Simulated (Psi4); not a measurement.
# MP2/cc-pVQZ-DK (sfX2C, density fitting, density fitting for correlation, sweep point 3) run of BrF (bromine fluoride)

Aim: the vertical singlet–triplet gap of BrF (bromine fluoride) at MP2/cc-pVQZ-DK (sfX2C, density fitting, density fitting for correlation, sweep point 3), from 2 runs. Input form: a Python script.

Program for the calculation: Psi4 1.11.

**What is known from experiment.**

All values here are compiled ones for gaseous BrF, better suited to checking a calculation broadly than to fine tests.

The bond length is given as 1.76 Å, mainly from molecular spectroscopy [4], and as 1.7556 Å [5]. The second is an older value, slightly below the usual equilibrium length of 1.76 Å, so its last two digits should carry little weight.

The bond dissociation energy is 59.4 kcal/mol at 298 K [9]. The same figure recurs elsewhere [10][11] and counts once; it is old, and some later compilations give more. A static calculation without spin-orbit coupling should come out roughly 4 kcal/mol higher, mostly because of the splitting in atomic bromine. Zero-point energy, about 1 kcal/mol, is nearly cancelled by the thermal correction to 298 K.

The formation enthalpy is −58.6 kJ/mol at 298.15 K [1], −12.1 ± 0.4 kcal/mol (about −51 kJ/mol) at 0 K [3], and −93.8 kJ/mol in another compilation [2]. The first two agree once the heat content of the elements, chiefly condensed bromine, is allowed for. Combined with the enthalpies of the gaseous atoms, −58.6 kJ/mol also reproduces the dissociation energy above, whereas −93.8 kJ/mol would require a bond stronger by some 35 kJ/mol and is doubtful.

The dipole moment is listed as 1.42 D [6] and 1.29 D [7]. The lower figure is an old microwave value, and later measurements support the higher.

The ⁷⁹Br quadrupole coupling is 1089.0 MHz in magnitude [8], an old value that tests the size of the computed field gradient but not its sign.

Sources

[1] a printed reference work, on standard electrode potentials and thermochemical data tables
[2] a printed reference work, on standard thermodynamic properties of inorganic substances
[3] a printed reference work, on enthalpies of formation of small gas molecules
[4] a printed reference work, on bond energies and bond lengths of simple molecules
[5] a printed reference work, on bond force constants and lengths of diatomic molecules
[6] a printed reference work, on molecular shape, bond polarity and dipole moments
[7] a printed reference work, on preparation and properties of halogen fluorides
[8] a printed reference work, on nuclear quadrupole coupling in diatomic halides
[9] a printed reference work, on bond dissociation energies of gaseous molecules
[10] a printed reference work, on lone pairs, electronegativity and diatomic bond energies
[11] a printed reference work, on thermodynamic properties of gaseous interhalogen compounds

The runs below aren't set against these values.

## 1. The molecule

The species is BrF (2 atoms), meant as a singlet with charge 0. SMILES: `FBr`. Geometry: relaxed at GFN2-xTB.

Bond lengths: F1–Br2 1.800 Å.

## 2. A single-point energy at MP2/cc-pVQZ-DK (sfX2C, density fitting, density fitting for correlation, sweep point 3)

File job.py:

```python
import psi4

psi4.set_memory('1600 MB')
psi4.set_num_threads(1)
psi4.set_output_file('psi4.out', False)

mol = psi4.geometry("""
0 1
F      0.000000     0.000000     0.000000
Br     0.000000     0.000000     1.799940
symmetry c1
""")

psi4.set_options({
    'puream': True,
    'scf_type': 'df',
    'num_frozen_docc': 10,
    'relativistic': 'x2c',
})

result, w = psi4.energy("mp2/cc-pVQZ-DK", return_wfn=True)
print('E =', round(result, 9))
```

Launch:

```sh
python job.py
```

psi4.out:

```text
[...]
  Running in c1 symmetry.
[...]
  Nuclear repulsion =   92.609098837211249
[...]
  Multiplicity = 1
[...]
  Nalpha       = 22
  Nbeta        = 22
[...]
    Number of basis functions: 123
[...]
    WARNING: The X2C and Dirac Hamiltonians have substatially different eigenvalues!
             This is probably caused by the recontraction of the basis set.
[...]
   @DF-RHF iter   1: -2703.72971063888917   -3.00618e+00   1.08763e-02 ADIIS/DIIS
[...]
   @DF-RHF iter  11: -2703.95442409331463   -3.63798e-12   2.54480e-09 DIIS
[...]
    Orbital Energies [Eh]
    ---------------------
    Doubly Occupied:
       1A   -498.253946     2A    -67.145545     3A    -59.050384
       4A    -59.047118     5A    -59.047118     6A    -26.348544
       7A    -10.244519     8A     -7.606219     9A     -7.592579
      10A     -7.592579    11A     -3.217076    12A     -3.210094
      13A     -3.210094    14A     -3.191775    15A     -3.191775
      16A     -1.590625    17A     -1.057851    18A     -0.683811
      19A     -0.683811    20A     -0.652840    21A     -0.456551
      22A     -0.456551
[...]
  @DF-RHF Final Energy: -2703.95442409331463
   => Energetics <=
    Nuclear Repulsion Energy =             92.6090988372112491
    One-Electron Energy =               -3946.0642376831306137
    Two-Electron Energy =                1149.5007147526046083
    Total Energy =                      -2703.9544240933146284
[...]
 Multipole Moments:
 ------------------------------------------------------------------------------------
     Multipole            Electronic (a.u.)      Nuclear  (a.u.)        Total (a.u.)
 ------------------------------------------------------------------------------------
 L = 1.  Multiply by 2.5417464519 to convert [e a0] to [Debye]
 Dipole X            :          0.0000000            0.0000000            0.0000000
 Dipole Y            :         -0.0000000            0.0000000           -0.0000000
 Dipole Z            :          2.3241501           -1.5743408            0.7498093
 Magnitude           :                                                    0.7498093
[...]
```

The script printed:

```text
E = -2704.539313338
```

Run time: 6.6 s. Hardware: 1 thread of Intel Xeon Platinum 8375C at 2.90GHz (Ice Lake), shared host; peak memory 0.67 GiB.

## 3. The triplet

File calc.py:

```python
import psi4

psi4.set_memory(1600000000)
psi4.set_num_threads(1)
psi4.set_output_file('brf.out', False)

m = psi4.geometry("""
0 3
F      0.000000     0.000000     0.000000
Br     0.000000     0.000000     1.799940
units angstrom
symmetry c1
""")

options = {'basis': 'cc-pVQZ-DK', 'reference': 'uhf', 'puream': True, 'scf_type': 'df', 'num_frozen_docc': 10, 'maxiter': 150, 'relativistic': 'x2c'}
psi4.set_options(options)

e_tot, wfn = psi4.energy('mp2', molecule=m, return_wfn=True)
print(f'mp2 energy: {e_tot:.10f} Eh')
for k, v in sorted(psi4.core.scalar_variables().items()):
    print(f'{k:45s} {v:18.10f}')
```

Launch:

```sh
python calc.py
```

brf.out:

```text
[...]
  Running in c1 symmetry.
[...]
  Nuclear repulsion =   92.609098837211249
[...]
  Multiplicity = 3
[...]
  Nalpha       = 23
  Nbeta        = 21
[...]
    Number of basis functions: 123
[...]
    WARNING: The X2C and Dirac Hamiltonians have substatially different eigenvalues!
             This is probably caused by the recontraction of the basis set.
[...]
   @DF-UHF iter   1: -2703.64514916168582   -2.92162e+00   1.08473e-02 ADIIS/DIIS
[...]
   @DF-UHF iter  15: -2703.88051051131970   -4.54747e-12   5.11732e-09 DIIS
[...]
   @S^2 Observed:                2.022897397E+00
[...]
    Orbital Energies [Eh]
    ---------------------
    Alpha Occupied:
       1A   -498.264180     2A    -67.154912     3A    -59.062455
       4A    -59.059932     5A    -59.055014     6A    -26.304210
       7A    -10.260442     8A     -7.625590     9A     -7.615577
      10A     -7.602335    11A     -3.227935    12A     -3.225591
      13A     -3.215778    14A     -3.209263    15A     -3.208133
      16A     -1.604469    17A     -1.138318    18A     -0.754707
      19A     -0.679432    20A     -0.661389    21A     -0.540528
      22A     -0.480009    23A     -0.381229
    Alpha Virtual:
      24A      0.210104    25A      0.226389    26A      0.233373
[...]
  @DF-UHF Final Energy: -2703.88051051131970
   => Energetics <=
    Nuclear Repulsion Energy =             92.6090988372112491
    One-Electron Energy =               -3946.0486297228899275
    Two-Electron Energy =                1149.5590203743590791
    Total Energy =                      -2703.8805105113196987
  UHF NO Occupations:
  HONO-2 :   21  A 1.9940993
  HONO-1 :   22  A 1.0000000
[...]
 Multipole Moments:
 ------------------------------------------------------------------------------------
     Multipole            Electronic (a.u.)      Nuclear  (a.u.)        Total (a.u.)
 ------------------------------------------------------------------------------------
 L = 1.  Multiply by 2.5417464519 to convert [e a0] to [Debye]
 Dipole X            :          0.0000000            0.0000000            0.0000000
 Dipole Y            :         -0.0000000            0.0000000           -0.0000000
 Dipole Z            :          2.3989898           -1.5743408            0.8246491
 Magnitude           :                                                    0.8246491
[...]
```

The script printed:

```text
mp2 energy: -2704.4415056369 Eh
CURRENT CORRELATION ENERGY                         -0.5609951256
CURRENT ENERGY                                  -2704.4415056369
CURRENT REFERENCE ENERGY                        -2703.8805105113
CUSTOM SCS-MP2 CORRELATION ENERGY                  -0.5337248538
CUSTOM SCS-MP2 TOTAL ENERGY                     -2704.4142353651
DD SOLVATION ENERGY                                 0.0000000000
HF KINETIC ENERGY                                2775.5191287540
HF POTENTIAL ENERGY                             -5479.3996392653
HF TOTAL ENERGY                                 -2703.8805105113
HF VIRIAL RATIO                                     1.9741891102
MP2 CORRELATION ENERGY                             -0.5609951256
MP2 DOUBLES ENERGY                                 -0.5609951256
MP2 OPPOSITE-SPIN CORRELATION ENERGY               -0.4000690137
MP2 SAME-SPIN CORRELATION ENERGY                   -0.1609261118
MP2 SINGLES ENERGY                                 -0.0000000000
MP2 TOTAL ENERGY                                -2704.4415056369
NUCLEAR REPULSION ENERGY                           92.6090988372
ONE-ELECTRON ENERGY                             -3946.0486297229
PCM POLARIZATION ENERGY                             0.0000000000
PE ENERGY                                           0.0000000000
SCF ITERATION ENERGY                            -2703.8805105113
SCF ITERATIONS                                     15.0000000000
SCF TOTAL ENERGY                                -2703.8805105113
SCS-MP2 CORRELATION ENERGY                         -0.5337248538
SCS-MP2 TOTAL ENERGY                            -2704.4142353651
TWO-ELECTRON ENERGY                              1149.5590203744
```

It took 7.5 s on 1 thread of Intel Xeon Platinum 8375C at 2.90GHz (Ice Lake), shared host; peak memory 0.67 GiB.

## 4. Results

At MP2/cc-pVQZ-DK (sfX2C, density fitting, density fitting for correlation, sweep point 3), 10 core orbitals frozen:

```
                                                           quantity           value
                                              singlet: total energy  -2704.53931 Eh
                       singlet: HOMO energy (Hartree–Fock orbitals)       -12.42 eV
                       singlet: LUMO energy (Hartree–Fock orbitals)         0.38 eV
                     singlet: HOMO–LUMO gap (Hartree–Fock orbitals)        12.80 eV
              singlet: correlation energy (10 core orbitals frozen)      -584.9 mEh
                                              triplet: total energy  -2704.44151 Eh
triplet: HOMO energy (Hartree–Fock orbitals) (highest over α and β)       -10.37 eV
 triplet: LUMO energy (Hartree–Fock orbitals) (lowest over α and β)        -1.54 eV
              triplet: correlation energy (10 core orbitals frozen)      -561.0 mEh
                         triplet: ⟨S²⟩ of the reference determinant           2.023
                   vertical energy of the triplet above the singlet        2.661 eV
```

In words: At this shape the triplet lies 2.66 eV (257 kJ/mol) above the singlet.
